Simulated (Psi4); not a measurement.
# GeH3Cl (chlorogermane) at BLYP/def2-TZVP, part 2 of 2

Psi4 1.11. Earlier steps stand in the parts before.

### 3 The distorted shape

The input, clgeh3.inp:

```
memory 1600 mb

molecule {
  0 1
  Cl
  Ge 1 2.155134
  H 2 1.531843 1 107.11447
  H 2 1.531812 3 111.72742 1 117.00925
  H 2 3.3701 4 111.72076 3 -125.98986
  units angstrom
  symmetry c1
  no_reorient
  no_com
}

set globals {
  basis def2-TZVP
  puream true
  e_convergence 1e-09
  d_convergence 1e-08
  scf_type pk
  dft_radial_points 99
  dft_spherical_points 590
}

e_tot, wfn = gradient("blyp", return_wfn=True)
oeprop(wfn, "LOWDIN_CHARGES", "WIBERG_LOWDIN_INDICES", "DIPOLE", title="BLYP")
```

Launch:

```console
psi4 clgeh3.inp clgeh3.out -n 1
```

clgeh3.out:

```text
Psi4 1.11 release

gradient() will perform analytic gradient computation.

   => Loading Basis Set <=

    Name: DEF2-TZVP
    Role: ORBITAL
    Keyword: BASIS

         ---------------------------------------------------------
                                   SCF
                              RKS Reference
                        1 Threads,   1525 MiB Core
         ---------------------------------------------------------

  ==> Geometry <==

    Molecular point group: c1
    Full point group: C1

    Geometry (in Angstrom), charge = 0, multiplicity = 1:

       Center              X                  Y                   Z               Mass
    ------------   -----------------  -----------------  -----------------  -----------------
         CL          -0.013703258160    -0.007911875853    -1.498780747372    34.968852682000
         GE          -0.013703258160    -0.007911875853     0.656353252628    73.921177761000
         H           -0.013703258160    -1.471922914233     1.107146615658     1.007825032230
         H           -1.281488048717     0.724214025398     1.107087534544     1.007825032230
         H            2.775754053926     1.602544177686     1.647783136011     1.007825032230

  Running in c1 symmetry.

  Rotational constants: A =      1.15341  B =      0.14169  C =      0.13262 [cm^-1]
  Rotational constants: A =  34578.28362  B =   4247.70077  C =   3975.85713 [MHz]
  Nuclear repulsion =  169.187764244260535

  Charge       = 0
  Multiplicity = 1
  Electrons    = 52
  Nalpha       = 26
  Nbeta        = 26

  ==> Algorithm <==

  SCF Algorithm Type is PK.
  DIIS enabled.
  MOM disabled.
  Fractional occupation disabled.
  Guess Type is SAD.
  Energy threshold   = 1.00e-09
  Density threshold  = 1.00e-08
  Integral threshold = 1.00e-12

  ==> Primary Basis <==

  Basis Set: DEF2-TZVP
    Blend: DEF2-TZVP
    Number of shells: 41
    Number of basis functions: 103
    Number of Cartesian functions: 115
    Spherical Harmonics?: true
    Max angular momentum: 3

  ==> DFT Potential <==

   => LibXC <=

    Version 7.1.2

   => Composite Functional: BLYP <=

    BLYP GGA Exchange-Correlation Functional

    Deriv               =              1
    GGA                 =           TRUE
    Meta                =          FALSE

    Exchange Hybrid     =          FALSE
    MP2 Hybrid          =          FALSE

   => Exchange Functionals <=

    1.0000     XC_GGA_X_B88

   => Correlation Functionals <=

    1.0000     XC_GGA_C_LYP

   => LibXC Density Thresholds  <==

    XC_GGA_C_LYP:  1.00E-14
    XC_GGA_X_B88:  1.00E-15

   => Molecular Quadrature <=

    Radial Scheme          =       TREUTLER
    Pruning Scheme         =           NONE
    Nuclear Scheme         =       TREUTLER

    Blocking Scheme        =         OCTREE
    BS radius alpha        =              1
    Pruning alpha          =              1
    Radial Points          =             99
    Spherical Points       =            590
    Total Points           =         277425
    Total Blocks           =           2060
    Max Points             =            256
    Max Functions          =            101
    Weights Tolerance      =       1.00E-15

  ==> Integral Setup <==

  Using in-core PK algorithm.
   Calculation information:
      Number of atoms:                   5
      Number of AO shells:              41
      Number of primitives:             83
      Number of atomic orbitals:       115
      Number of basis functions:       103

      Integral cutoff                 1.00e-12
      Number of threads:                 1

  Performing in-core PK
  Using 28692092 doubles for integral storage.
  We computed 309934 shell quartets total.
  Whereas there are 371091 unique shell quartets.

  ==> DiskJK: Disk-Based J/K Matrices <==

    J tasked:                  Yes
    K tasked:                   No
    wK tasked:                  No
    Memory [MiB]:              858
    Schwarz Cutoff:          1E-12

  Cached 33.3% of DFT collocation blocks in 0.194 [GiB].

  Minimum eigenvalue in the overlap matrix is 8.9177309731E-03.
  Reciprocal condition number of the overlap matrix is 2.0368021069E-03.
    Using symmetric orthogonalization.

  ==> Pre-Iterations <==

  SCF Guess: Superposition of Atomic Densities via on-the-fly atomic UHF (no occupation information).

   -------------------------
    Irrep   Nso     Nmo
   -------------------------
     A        103     103
   -------------------------
    Total     103     103
   -------------------------

  ==> Iterations <==

                        Total Energy        Delta E     RMS |[F,P]|

   @RKS iter SAD: -2535.84123770449060   -2.53584e+03   0.00000e+00
   @RKS iter   1: -2536.58553759824281   -7.44300e-01   3.27365e-02 DIIS/ADIIS
   @RKS iter   2: -2470.69001455695889    6.58955e+01   1.08487e-01 ADIIS
   @RKS iter   3: -2536.17420587181277   -6.54842e+01   4.03688e-02 DIIS/ADIIS
   @RKS iter   4: -2538.91038503586287   -2.73618e+00   1.95694e-03 DIIS/ADIIS
   @RKS iter   5: -2538.58659218835010    3.23793e-01   3.41197e-03 DIIS/ADIIS
   @RKS iter   6: -2538.87691388801386   -2.90322e-01   2.03455e-03 DIIS/ADIIS
   @RKS iter   7: -2538.91024202348262   -3.33281e-02   1.60655e-03 DIIS/ADIIS
   @RKS iter   8: -2538.84448203562351    6.57600e-02   2.25453e-03 DIIS/ADIIS
   @RKS iter   9: -2538.86405484274519   -1.95728e-02   2.11983e-03 DIIS/ADIIS
   @RKS iter  10: -2538.88170911292218   -1.76543e-02   1.97612e-03 DIIS/ADIIS
   @RKS iter  11: -2538.93348460998959   -5.17755e-02   1.17126e-03 DIIS/ADIIS
   @RKS iter  12: -2538.95357427673343   -2.00897e-02   3.31659e-04 DIIS/ADIIS
   @RKS iter  13: -2538.95411102365279   -5.36747e-04   2.77355e-04 DIIS/ADIIS
   @RKS iter  14: -2538.95534216186661   -1.23114e-03   1.42305e-05 DIIS
   @RKS iter  15: -2538.95533349105744    8.67081e-06   2.67972e-05 DIIS
   @RKS iter  16: -2538.95534482223138   -1.13312e-05   4.97783e-06 DIIS
   @RKS iter  17: -2538.95534522300750   -4.00776e-07   2.33650e-07 DIIS
   @RKS iter  18: -2538.95534521826448    4.74301e-09   5.61108e-07 DIIS
   @RKS iter  19: -2538.95534522331855   -5.05406e-09   5.45410e-08 DIIS
   @RKS iter  20: -2538.95534522336493   -4.63842e-11   1.14760e-08 DIIS
   @RKS iter  21: -2538.95534522336493    0.00000e+00   3.69769e-09 DIIS
  Energy and wave function converged.

  ==> Post-Iterations <==

   Electrons on quadrature grid:
      Ntotal   =   51.9999997215 ; deviation = -2.785e-07

    Orbital Energies [Eh]
    ---------------------

    Doubly Occupied:

       1A   -397.242479     2A   -100.733126     3A    -49.244656
       4A    -43.869729     5A    -43.868558     6A    -43.867321
       7A     -9.181936     8A     -7.010644     9A     -7.004574
      10A     -7.003260    11A     -6.020155    12A     -4.242214
      13A     -4.239469    14A     -4.235843    15A     -1.151854
      16A     -1.150271    17A     -1.147653    18A     -1.147023
      19A     -1.145515    20A     -0.756633    21A     -0.518439
      22A     -0.357258    23A     -0.355830    24A     -0.308974
      25A     -0.287722    26A     -0.215408

    Virtual:

      27A     -0.176308    28A     -0.052411    29A     -0.009196
      30A      0.017573    31A      0.112766    32A      0.140688
      33A      0.149610    34A      0.157329    35A      0.173529
      36A      0.189275    37A      0.253653    38A      0.278806
      39A      0.288106    40A      0.306449    41A      0.330200
      42A      0.331189    43A      0.365391    44A      0.376148
      45A      0.388187    46A      0.437008    47A      0.460812
      48A      0.488370    49A      0.533270    50A      0.537396
      51A      0.810083    52A      0.812401    53A      0.838552
      54A      0.853954    55A      0.903692    56A      0.914366
      57A      0.934711    58A      0.982350    59A      0.999792
      60A      1.092959    61A      1.121040    62A      1.171211
      63A      1.206215    64A      1.386034    65A      1.388512
      66A      1.460279    67A      1.628382    68A      1.640768
      69A      1.673307    70A      1.687581    71A      1.713774
      72A      1.754211    73A      1.827230    74A      1.830957
      75A      1.841434    76A      1.997701    77A      2.002217
      78A      2.025728    79A      2.032617    80A      2.112889
      81A      2.124714    82A      2.128052    83A      2.149502
      84A      2.150836    85A      2.193474    86A      2.243135
      87A      2.267967    88A      2.327112    89A      2.459753
      90A      2.496496    91A      2.563035    92A      2.655292
      93A      2.675292    94A      2.732158    95A      2.801494
      96A      3.638068    97A      4.141315    98A      4.436504
      99A      5.330476   100A     10.484634   101A     10.492980
     102A     10.749290   103A     24.645013

    Final Occupation by Irrep:
              A
    DOCC [    26 ]
    NA   [    26 ]
    NB   [    26 ]

  @RKS Final Energy: -2538.95534522336493

   => Energetics <=

    Nuclear Repulsion Energy =            169.1877642442605350
    One-Electron Energy =               -3867.2770070282749657
    Two-Electron Energy =                1267.4205800064623872
    DFT Exchange-Correlation Energy =    -108.2866824458129003
    Empirical Dispersion Energy =           0.0000000000000000
    VV10 Nonlocal Energy =                  0.0000000000000000
    Total Energy =                      -2538.9553452233649296

Computation Completed

Properties will be evaluated at   0.000000,   0.000000,   0.000000 [a0]

Properties computed using the SCF density matrix

 Multipole Moments:

 ------------------------------------------------------------------------------------
     Multipole            Electronic (a.u.)      Nuclear  (a.u.)        Total (a.u.)
 ------------------------------------------------------------------------------------

 L = 1.  Multiply by 2.5417464519 to convert [e a0] to [Debye]
 Dipole X            :         -2.2958242            1.5289833           -0.7668409
 Dipole Y            :         -1.3255106            0.8827919           -0.4427187
 Dipole Z            :          1.4141397           -1.1601999            0.2539398
 Magnitude           :                                                    0.9211570

 ------------------------------------------------------------------------------------

	total time  =         23 seconds =       0.38 minutes

         ------------------------------------------------------------
                                   SCF GRAD
         ------------------------------------------------------------

  ==> Geometry <==

    Molecular point group: c1
    Full point group: C1

    Geometry (in Angstrom), charge = 0, multiplicity = 1:

       Center              X                  Y                   Z               Mass
    ------------   -----------------  -----------------  -----------------  -----------------
         CL          -0.013703258160    -0.007911875853    -1.498780747372    34.968852682000
         GE          -0.013703258160    -0.007911875853     0.656353252628    73.921177761000
         H           -0.013703258160    -1.471922914233     1.107146615658     1.007825032230
         H           -1.281488048717     0.724214025398     1.107087534544     1.007825032230
         H            2.775754053926     1.602544177686     1.647783136011     1.007825032230

  Nuclear repulsion =  169.187764244260535

  ==> Basis Set <==

  Basis Set: DEF2-TZVP
    Blend: DEF2-TZVP
    Number of shells: 41
    Number of basis functions: 103
    Number of Cartesian functions: 115
    Spherical Harmonics?: true
    Max angular momentum: 3

  ==> DirectJKGrad: Integral-Direct SCF Gradients <==

    Gradient:                    1
    J tasked:                  Yes
    K tasked:                   No
    wK tasked:                  No
    Integrals threads:           1
    Schwarz Cutoff:          1E-12

  ==> DFT Potential <==

   => LibXC <=

    Version 7.1.2

   => Composite Functional: BLYP <=

    BLYP GGA Exchange-Correlation Functional

    Deriv               =              1
    GGA                 =           TRUE
    Meta                =          FALSE

    Exchange Hybrid     =          FALSE
    MP2 Hybrid          =          FALSE

   => Exchange Functionals <=

    1.0000     XC_GGA_X_B88

   => Correlation Functionals <=

    1.0000     XC_GGA_C_LYP

   => LibXC Density Thresholds  <==

    XC_GGA_C_LYP:  1.00E-14
    XC_GGA_X_B88:  1.00E-15

   => Molecular Quadrature <=

    Radial Scheme          =       TREUTLER
    Pruning Scheme         =           NONE
    Nuclear Scheme         =       TREUTLER

    Blocking Scheme        =         OCTREE
    BS radius alpha        =              1
    Pruning alpha          =              1
    Radial Points          =             99
    Spherical Points       =            590
    Total Points           =         277425
    Total Blocks           =           2060
    Max Points             =            256
    Max Functions          =            101
    Weights Tolerance      =       1.00E-15

  -Total Gradient:
     Atom            X                  Y                   Z
    ------   -----------------  -----------------  -----------------
       1       -0.000849511451    -0.000489427398     0.007518421063
       2       -0.018198644968    -0.010498643594    -0.006839967526
       3       -0.003533104827     0.007000163154    -0.003239507990
       4        0.004303482039    -0.006564719493    -0.003243274660
       5        0.018276721689     0.010552016423     0.005801978031

	total time  =         10 seconds =       0.17 minutes

Properties will be evaluated at   0.000000,   0.000000,   0.000000 [a0]

Properties computed using the BLYP density matrix

 Multipole Moments:

 ------------------------------------------------------------------------------------
     Multipole            Electronic (a.u.)      Nuclear  (a.u.)        Total (a.u.)
 ------------------------------------------------------------------------------------

 L = 1.  Multiply by 2.5417464519 to convert [e a0] to [Debye]
 Dipole X            :         -2.2958242            1.5289833           -0.7668409
 Dipole Y            :         -1.3255106            0.8827919           -0.4427187
 Dipole Z            :          1.4141397           -1.1601999            0.2539398
 Magnitude           :                                                    0.9211570

 ------------------------------------------------------------------------------------
  Lowdin Charges: (a.u.)
   Center  Symbol    Alpha    Beta     Spin     Total
       1    CL     8.43898  8.43898  0.00000  0.12203
       2    GE    15.94464 15.94464  0.00000  0.11072
       3     H     0.52532  0.52532  0.00000 -0.05065
       4     H     0.52533  0.52533  0.00000 -0.05065
       5     H     0.56573  0.56573  0.00000 -0.13145

  Total alpha = 26.00000, Total beta = 26.00000, Total charge =  0.00000

  Wiberg Bond Indices using Orthogonal Lowdin Orbitals:

  Irrep: 1 Size: 5 x 5

                 1                   2                   3                   4                   5

    1     0.00000000000000     1.77105904714318     0.03920562461710     0.03920638501625     0.11039846410107
    2     1.77105904714318     0.00000000000000     0.96438932552439     0.96439579893788     0.80309027731032
    3     0.03920562461710     0.96438932552439     0.00000000000000     0.02306048033972     0.03534679834055
    4     0.03920638501625     0.96439579893788     0.02306048033972     0.00000000000000     0.03534478818497
    5     0.11039846410107     0.80309027731032     0.03534679834055     0.03534478818497     0.00000000000000

  Atomic Valences:

 #  #
 Irrep: 1
      1:    1.959869520877594
      2:    4.502934448915774
      3:    1.062002228821756
      4:    1.062007452478834
      5:    0.984180327936914

    Psi4 run time: 0:00:33.06
```

It took 35 s on 1 thread of Intel Xeon Platinum 8375C at 2.90GHz (Ice Lake), shared host; peak memory 0.67 GiB.

### 4 Outcome

What follows sums up all 2 parts.

At BLYP/def2-TZVP:

```
                                                          quantity           value
                                         first shape: total energy  -2539.09317 Eh
                                        first shape: dipole moment          1.83 D
                                          first shape: HOMO energy        -7.24 eV
                                          first shape: LUMO energy        -1.13 eV
                                        first shape: HOMO–LUMO gap         6.11 eV
                             first shape: largest force on an atom      0.663 eV/Å
                                     distorted shape: total energy  -2538.95535 Eh
                                    distorted shape: dipole moment          2.34 D
                                      distorted shape: HOMO energy        -5.86 eV
                                      distorted shape: LUMO energy        -4.80 eV
                                    distorted shape: HOMO–LUMO gap         1.06 eV
                         distorted shape: largest force on an atom      1.136 eV/Å
energy change with the Ge2–H5 bond stretched from 1.532 to 3.370 Å        3.750 eV
```

One bond (distorted shape) is far stretched, which a spin-restricted single reference describes badly; a broken-symmetry solution may lie lower. With the Ge2–H5 bond stretched from 1.532 to 3.370 Å the energy rises by 3.75 eV (86 kcal/mol). The first shape isn't relaxed at this level, so the change isn't measured from a minimum. A restricted reference can't describe the breaking bond well at this length. The largest force (first shape) is 0.66 eV/Å: the shape isn't a stationary point for this species at this level.
